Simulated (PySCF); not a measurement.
# One shape, several levels: SiH2 (SMILES [SiH2])

Aim: a comparison of 6 runs (B2PLYP/SBKJC, B3LYP/SBKJC, PBE0/SBKJC, UPBE0/SBKJC, r2SCAN/SBKJC, wB97X-V/SBKJC) of SiH2. Input form: a Python script.

The calculation is run with PySCF 2.14.0.

8 further runs of the same task are left out: 8 set aside as unsound or not needed.

**What is known from experiment.**

Silylene is a bent molecule with a singlet ground state, in which silicon keeps a lone pair of largely s character and binds the two hydrogens mainly through its p orbitals, so that the H–Si–H angle lies close to a right angle. Reference works give this angle as 92.5° [1] and, for the effective r₀ structure, 92.1° [4]; the Si–H bond length is given as 0.1516 nm [1].

The compiled rotational constants of the ground vibrational level are A₀ = 8.096 cm⁻¹, B₀ = 7.021 cm⁻¹ and C₀ = 3.700 cm⁻¹ [4]. Zero-point motion lowers them slightly, by roughly 2% or less, from the constants of the static equilibrium geometry.

The lone pair also governs the lowest singlet excitation, Ã ¹B₁ ← X̃¹A₁, which promotes one of its electrons into the empty out-of-plane p orbital. Laser-induced fluorescence in silane or disilane plasmas uses excitation at 580 nm [5]. This wavelength pumps a single vibronic band, and is neither an absorption maximum nor a vertical excitation energy.

For the energy of forming the molecule from the elements, a reference work gives an enthalpy of 273 ± 2 kJ/mol for the singlet at 298 K [3]. Older compiled values are lower: kinetic work is quoted at 243, 248, 254 ± 5 and 256 ± 5 kJ/mol [1], and another compilation gives 245.2 ± 15 kJ/mol at 298 K [2]. Later work supports a value near 273 kJ/mol, which is therefore the one to set beside a calculation. The comparison requires the singlet state, since the triplet lies well above it. As compiled figures, these values suit a general check of structure and energetics better than a fine test of method.

Sources

[1] a printed reference work, on structures and heats of formation of silylenes
[2] a printed reference work, on heats of formation of free radicals
[3] a printed reference work, on enthalpies of formation of free radicals
[4] a printed reference work, on rotational constants and geometry of small molecules
[5] a printed reference work, on laser-induced fluorescence detection of plasma species

The runs below aren't set against these values.

### 1 The system as given

The species is SiH2 (3 atoms), meant as a singlet with charge 0. SMILES: `[SiH2]`. The Si1–H3 distance was set to 2.288 Å, away from the relaxed value. At this shape a bond of the SMILES string is far longer than usual.

Bond lengths: Si1–H2 1.525 Å. A long bond or contact: Si1–H3 2.288 Å.

### 2 The energy at B2PLYP/SBKJC (core potential) (run 1)

job.py reads:

```python
from pyscf import gto, dft, mp

mol = gto.M(
    atom='''
Si      -0.562246       1.226461      -0.165952
H        0.769254       1.336461       0.570148
H       -0.349100      -1.047200      -0.308900
''',
    max_memory=1860,
    verbose=3,
    charge=0,
    ecp={'Si': 'sbkjc'},
    basis='sbkjc',
)

myscf = dft.RKS(mol, xc='0.53*HF + 0.47*B88, 0.73*LYP')
myscf.conv_tol = 1e-10
myscf.grids.level = 5
myscf.kernel()
if not myscf.converged:
    myscf = myscf.newton().run(myscf.mo_coeff, myscf.mo_occ)

pt = mp.MP2(myscf).run()
etot = myscf.e_tot + 0.27 * pt.e_corr
print('PT2 part  %.8f' % (0.27 * pt.e_corr))
print('Final energy', etot)
```

On the command line:

```sh
$ OMP_NUM_THREADS=1 python job.py
```

Log:

```text
converged SCF energy = -4.83624091979248
E(RMP2) = -4.90542900282194  E_corr = -0.0691880830294598
E(SCS-RMP2) = -4.91730541260768  E_corr = -0.0810644928151932
PT2 part  -0.01868078
Final energy -4.8549217022104365
```

Wall time 1.1 s (1 thread of Arm Neoverse V2, shared host); peak memory 0.15 GiB.

### 3 A single-point energy at B3LYP/SBKJC (core potential) (run 2)

job.py reads:

```python
from pyscf import gto, dft

mol = gto.M(
    atom='''
Si    -0.562246     1.226461    -0.165952
H      0.769254     1.336461     0.570148
H     -0.349100    -1.047200    -0.308900
''',
    verbose=3,
    max_memory=1860,
    ecp={'Si': 'sbkjc'},
    basis='sbkjc',
)

calc0 = dft.RKS(mol)
calc0.xc = 'b3lyp'
calc0.conv_tol = 1e-10
calc0.grids.level = 5
calc0.kernel()
if not calc0.converged:
    calc0 = calc0.newton().run(calc0.mo_coeff, calc0.mo_occ)

e_final = calc0.e_tot
print(f'total energy: {e_final:.8f} hartree')
```

On the command line:

```sh
$ OMP_NUM_THREADS=1 python job.py
```

Log:

```text
converged SCF energy = -4.91401761852415
total energy: -4.91401762 hartree
```

Wall time 1.1 s (1 thread of Arm Neoverse V2, shared host); peak memory 0.15 GiB.

### 4 The energy at PBE0/SBKJC (core potential) (run 3)

job.py reads:

```python
from pyscf import gto, dft

system = gto.Mole()
system.atom = '''
Si    -1.062491     2.317675    -0.313604
H      1.453679     2.525545     1.077424
H     -0.659703    -1.978921    -0.583736
'''
system.basis = 'sbkjc'
system.charge = 0
system.verbose = 3
system.unit = 'bohr'
system.max_memory = 1860
system.ecp = {'Si': 'sbkjc'}
system.build()

mf = dft.RKS(system)
mf.xc = 'pbe0'
mf.grids.level = 5
mf.conv_tol = 1e-10
mf.kernel()
if not mf.converged:
    mf = mf.newton().run(mf.mo_coeff, mf.mo_occ)

e_final = mf.e_tot
print('E(%s) = %.9f' % ('PBE0', e_final))
```

On the command line:

```sh
$ OMP_NUM_THREADS=1 python job.py
```

Log:

```text
converged SCF energy = -4.9001322693029
E(PBE0) = -4.900132269
```

Run time: 1 s. Hardware: 1 thread of Arm Neoverse V2, shared host; peak memory 0.15 GiB.

Runs 4 to 5 aren't shown in full; the table further down has their settings and results.

### 5 A single-point energy at wB97X-V/SBKJC (core potential) (run 6)

calc.py reads:

```python
from pyscf import gto, dft

mol = gto.Mole()
mol.atom = 'Si -0.562246 1.226461 -0.165952; H 0.769254 1.336461 0.570148; H -0.349100 -1.047200 -0.308900'
mol.verbose = 4
mol.ecp = {'Si': 'sbkjc'}
mol.max_memory = 1860
mol.spin = 0
mol.charge = 0
mol.basis = 'sbkjc'
mol.build()

myscf = dft.RKS(mol)
myscf.xc = 'wb97x-v'
myscf.nlcgrids.level = 1
myscf.conv_tol = 1e-10
myscf.grids.level = 5
myscf.kernel()
if not myscf.converged:
    myscf = myscf.newton().run(myscf.mo_coeff, myscf.mo_occ)

e_tot = myscf.e_tot
print(f'total energy: {e_tot:.8f} hartree')
```

On the command line:

```sh
$ OMP_NUM_THREADS=1 python calc.py
```

Log:

```text
PySCF version 2.14.0

[INPUT] num. atoms = 3
[INPUT] num. electrons = 6
[INPUT] charge = 0
[INPUT] spin (= nelec alpha-beta = 2S) = 0
[INPUT] symmetry False subgroup None
[INPUT] Mole.unit = angstrom
[INPUT] Symbol           X                Y                Z      unit          X                Y                Z       unit  Magmom
[INPUT]  1 Si    -0.562246000000   1.226461000000  -0.165952000000 AA   -1.062490954632   2.317675392460  -0.313603829824 Bohr   0.0
[INPUT]  2 H      0.769254000000   1.336461000000   0.570148000000 AA    1.453679380226   2.525545266162   1.077423570469 Bohr   0.0
[INPUT]  3 H     -0.349100000000  -1.047200000000  -0.308900000000 AA   -0.659703390086  -1.978921197645  -0.583736399878 Bohr   0.0

[... 69 lines left out ...]
converged SCF energy = -4.88984208836697
total energy: -4.88984209 hartree
```

Wall time 5.4 s (1 thread of Arm Neoverse V2, shared host); peak memory 0.15 GiB.

### 6 All runs side by side

```tsv
run	level	frozen core orbitals	follow instability	energy (Eh)	dipole moment (D)	HOMO energy (eV)	LUMO energy (eV)	wall time
1	B2PLYP/SBKJC (core potential)	0	–	-4.854922	1.55	-7.55	-2.33	1.1 s
2	B3LYP/SBKJC (core potential)	–	–	-4.914018	1.45	-6.63	-3.71	1.1 s
3	PBE0/SBKJC (core potential)	–	–	-4.900132	1.42	-6.81	-3.58	1 s
4	UPBE0/SBKJC (core potential)	–	yes	-4.900132	1.42	-6.81	-3.58	2.6 s
5	r2SCAN/SBKJC (core potential)	–	–	-4.902385	1.43	-6.08	-4.25	1.4 s
6	wB97X-V/SBKJC (core potential)	–	–	-4.889842	1.51	-8.89	-1.43	5.4 s
```

### 7 Outcome

| quantity | value |
| --- | --- |
| run 6: total energy | -4.88984 Eh |
| run 6: dipole moment | 1.51 D |
| run 6: HOMO energy | -8.89 eV |
| run 6: LUMO energy | -1.43 eV |
| run 6: HOMO–LUMO gap | 7.46 eV |

What this shows: The dipole moment (its size) runs from 1.42 D (PBE0/SBKJC) to 1.55 D (B2PLYP/SBKJC). A double hybrid's value is that of its SCF part. The HOMO–LUMO gap runs from 1.82 eV (r2SCAN/SBKJC) to 7.46 eV (wB97X-V/SBKJC). Totals of different functionals can't be ranked against each other. All runs together took 13 s, the longest 5.4 s.
